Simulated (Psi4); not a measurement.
# A workflow on PO (Phosphorus monoxide), part 2 of 2

Psi4 1.11. Earlier steps stand in the parts before.

## (3) The harmonic vibrations at UBLYP-D4/6-31+G(d) (density fitting, Cartesian functions) (run 2)

op.xyz reads:

```xyz
2
OP
O      0.000000     0.000000    -0.040384
P      0.000000     0.000000     1.480514
```

op.py reads:

```python
import psi4

psi4.set_memory(1600000000)
psi4.set_num_threads(1)
psi4.set_output_file('run.log', False)

with open('op.xyz') as f:
    atoms = ''.join(f.readlines()[2:])
geom = psi4.geometry('0 2\n' + atoms + '')

options = {'basis': '6-31+G*', 'reference': 'uks', 't': 600.0, 'rotational_symmetry_number': 1}
psi4.set_options(options)

e = psi4.frequencies('blyp-d4', molecule=geom)
print(f'total energy {e:.8f} hartree = {e * 27.211386:.5f} eV')
for k in ('ZPVE', 'ENTHALPY', 'GIBBS FREE ENERGY'):
    print(f'{k}: {psi4.variable(k):.8f} Eh')
for k, v in sorted(psi4.core.scalar_variables().items()):
    print(f'{k:45s} {v:18.10f}')
```

Command:

```
$ python op.py
```

run.log (excerpt; [...] marks lines left out):

```text
[...]
  Running in c2v symmetry.
[...]
  Nuclear repulsion =   41.730128224142796
[...]
  Multiplicity = 2
[...]
  Nalpha       = 12
  Nbeta        = 11
[...]
    Number of basis functions: 42
[...]
   @DF-UKS iter   1:  -416.22043911157425   -4.62912e-02   3.33231e-02 ADIIS/DIIS
[...]
  Running in cs symmetry.
[...]
   @DF-UKS iter  13:  -416.52804303553296    2.27374e-13   3.09023e-09 DIIS
[...]
   @S^2 Observed:                7.517574820E-01
[...]
  @DF-UKS Final Energy:  -416.52804303553296
   => Energetics <=
    Nuclear Repulsion Energy =             41.7524752943476400
    One-Electron Energy =                -657.7724203292395941
    Two-Electron Energy =                 231.2051802375522698
    DFT Exchange-Correlation Energy =     -31.7116429327049261
    Empirical Dispersion Energy =          -0.0016353054883476
    VV10 Nonlocal Energy =                  0.0000000000000000
    Total Energy =                       -416.5280430355329599
  UHF NO Occupations:
  HONO-2 :    8 Ap 1.9997064
  HONO-1 :    9 Ap 1.9995057
[...]
 Multipole Moments:
 ------------------------------------------------------------------------------------
     Multipole            Electronic (a.u.)      Nuclear  (a.u.)        Total (a.u.)
 ------------------------------------------------------------------------------------
 L = 1.  Multiply by 2.5417464519 to convert [e a0] to [Debye]
 Dipole X            :          0.0000000            0.0000000            0.0000000
 Dipole Y            :          0.0007116           -0.0002578            0.0004538
 Dipole Z            :          1.3284731           -0.4813549            0.8471183
 Magnitude           :                                                    0.8471184
[...]
  -Total Gradient:
     Atom            X                  Y                   Z
    ------   -----------------  -----------------  -----------------
       1        0.000000000000     0.000000138944     0.000259389752
       2        0.000000000000    -0.000000123389    -0.000230350786
[...]
  ==> Harmonic Vibrational Analysis <==
[...]
  Freq [cm^-1]                1145.1002
[...]
  IR activ [km/mol]            39.9099
[...]
  Total E_0, Enthalpy at 0 [K]                                                         -416.52543431 [Eh]
[...]
  Total H, Enthalpy at  600.00 [K]                                                     -416.51842612 [Eh]
[...]
  Total G, Gibbs energy at  600.00 [K]                                                 -416.57343814 [Eh]
[...]
```

The script printed:

```text
total energy -416.52804304 hartree = -11334.30536 eV
ZPVE: 0.00260873 Eh
ENTHALPY: -416.51842612 Eh
GIBBS FREE ENERGY: -416.57343814 Eh
BLYP-D4(BJ,EEQ)ATM DISPERSION CORRECTION ENERGY      -0.0016353055
CURRENT ENERGY                                   -416.5280430352
CURRENT REFERENCE ENERGY                         -416.5280430352
DD SOLVATION ENERGY                                 0.0000000000
DFT FUNCTIONAL TOTAL ENERGY                      -416.5264077297
DFT TOTAL ENERGY                                 -416.5280430352
DFT VV10 ENERGY                                     0.0000000000
DFT XC ENERGY                                     -31.7116430975
DISPERSION CORRECTION ENERGY                       -0.0016353055
ENTHALPY                                         -416.5184261215
ENTHALPY CORRECTION                                 0.0096169137
FINDIF NUMBER                                       5.0000000000
GIBBS FREE ENERGY                                -416.5734381405
GIBBS FREE ENERGY CORRECTION                       -0.0453951053
GRID ELECTRONS ALPHA                               12.0000013459
GRID ELECTRONS BETA                                11.0000009511
GRID ELECTRONS TOTAL                               23.0000022970
NUCLEAR REPULSION ENERGY                           41.7524812843
ONE-ELECTRON ENERGY                              -657.7724324220
PCM POLARIZATION ENERGY                             0.0000000000
PE ENERGY                                           0.0000000000
SCF ITERATION ENERGY                             -416.5280430352
SCF ITERATIONS                                     13.0000000000
SCF TOTAL ENERGY                                 -416.5280430352
THERMAL ENERGY                                   -416.5203262078
THERMAL ENERGY CORRECTION                           0.0077168274
TWO-ELECTRON ENERGY                               231.2051865055
ZERO K ENTHALPY                                  -416.5254343050
ZPVE                                                0.0026087301
```

Run time: 20 s. Hardware: 1 thread of Intel Xeon Platinum 8259CL at 2.50GHz (Skylake/Cascade Lake), shared host; peak memory 0.28 GiB.

## (4) The energy at UMP2/cc-pVTZ (density fitting, density fitting for correlation) (run 3)

input.dat reads:

```
memory 1600 mb

molecule m {
  0 2
  O
  P 1 R2

  R2 = 1.520898
}

set reference uhf
set freeze_core true

E, wfn = energy("mp2/cc-pVTZ", return_wfn=True)
print_variables()
```

Command:

```
$ psi4 -i input.dat -o output.dat -n 1
```

output.dat (excerpt; [...] marks lines left out):

```text
[...]
  Running in c2v symmetry.
[...]
  Nuclear repulsion =   41.752481284346480
[...]
  Multiplicity = 2
[...]
  Nalpha       = 12
  Nbeta        = 11
[...]
    Number of basis functions: 64
[...]
   @DF-UHF iter   1:  -415.51294087731191   -7.52769e-01   1.32946e-02 DIIS/ADIIS
[...]
   @DF-UHF iter  21:  -415.61340192716119    2.84217e-13   2.83757e-09 DIIS
[...]
   @S^2 Observed:                7.716300836E-01
[...]
    Orbital Energies [Eh]
    ---------------------
    Alpha Occupied:
       1A1   -80.034482     2A1   -20.588066     3A1    -7.571358
       1B2    -5.472610     1B1    -5.462125     4A1    -5.459263
       5A1    -1.338925     6A1    -0.766767     2B2    -0.591557
       7A1    -0.547266     2B1    -0.506274     3B2    -0.344632
    Alpha Virtual:
       3B1     0.006428     8A1     0.154589     9A1     0.350736
       4B2     0.371540     4B1     0.391337     1A2     0.401658
      10A1     0.401797    11A1     0.449102     5B2     0.522373
       5B1     0.552216    12A1     0.688223     6B2     0.863684
       6B1     0.878719    13A1     0.936427    14A1     1.419002
[...]
  @DF-UHF Final Energy:  -415.61340192716119
   => Energetics <=
    Nuclear Repulsion Energy =             41.7524812843464801
    One-Electron Energy =                -657.9937045508987694
    Two-Electron Energy =                 200.6278213393910903
    Total Energy =                       -415.6134019271612488
  UHF NO Occupations:
  HONO-2 :    2 B2 1.9967750
  HONO-1 :    7 A1 1.9930222
  HONO-0 :    3 B2 1.0000000
  LUNO+0 :    8 A1 0.0069778
  LUNO+1 :    4 B2 0.0032250
[...]
 Multipole Moments:
 ------------------------------------------------------------------------------------
     Multipole            Electronic (a.u.)      Nuclear  (a.u.)        Total (a.u.)
 ------------------------------------------------------------------------------------
 L = 1.  Multiply by 2.5417464519 to convert [e a0] to [Debye]
 Dipole X            :          0.0000000            0.0000000            0.0000000
 Dipole Y            :          0.0000000            0.0000000            0.0000000
 Dipole Z            :          1.5912829           -0.4813549            1.1099280
 Magnitude           :                                                    1.1099280
[...]
```

Run time: 3.9 s. Hardware: 1 thread of Intel Xeon Platinum 8259CL at 2.50GHz (Skylake/Cascade Lake), shared host; peak memory 0.29 GiB.

## (5) Outcome

The summary covers parts 1 to 2.

| quantity | value |
| --- | --- |
| run 1, UBLYP-D4/6-31+G*: total energy at the end | -416.52804 Eh |
| run 1, UBLYP-D4/6-31+G*: dipole moment | 2.15 D |
| run 1, UBLYP-D4/6-31+G*: HOMO energy (highest over α and β) | -4.53 eV |
| run 1, UBLYP-D4/6-31+G*: LUMO energy (lowest over α and β) | -4.42 eV |
| run 1, UBLYP-D4/6-31+G*: bond length | 1.521 Å |
| run 1, UBLYP-D4/6-31+G*: dispersion energy | -4.29 kJ/mol |
| run 1, UBLYP-D4/6-31+G*: ⟨S²⟩ | 0.752 |
| run 2, UBLYP-D4/6-31+G*: harmonic wavenumber | 1145 cm⁻¹ |
| run 2, UBLYP-D4/6-31+G*: zero-point energy | 6.8 kJ/mol |
| run 2, UBLYP-D4/6-31+G*: ideal-gas entropy at 600 K (symmetry number 1 as used) | 57.5 cal/(mol K) |
| run 3, UMP2/cc-pVTZ: total energy | -415.97513 Eh |
| run 3, UMP2/cc-pVTZ: HOMO energy (Hartree–Fock orbitals) (highest over α and β) | -9.38 eV |
| run 3, UMP2/cc-pVTZ: LUMO energy (Hartree–Fock orbitals) (lowest over α and β) | 0.17 eV |
| run 3, UMP2/cc-pVTZ: correlation energy (6 core orbitals frozen) | -361.7 mEh |
| run 3, UMP2/cc-pVTZ: ⟨S²⟩ of the reference determinant | 0.772 |

**Reading.** The optimisation (run 1, UBLYP-D4/6-31+G*) took 4 steps and changed the energy by -0.062 eV. The one mode (run 2, UBLYP-D4/6-31+G*) is real, so the shape is a minimum at this level.
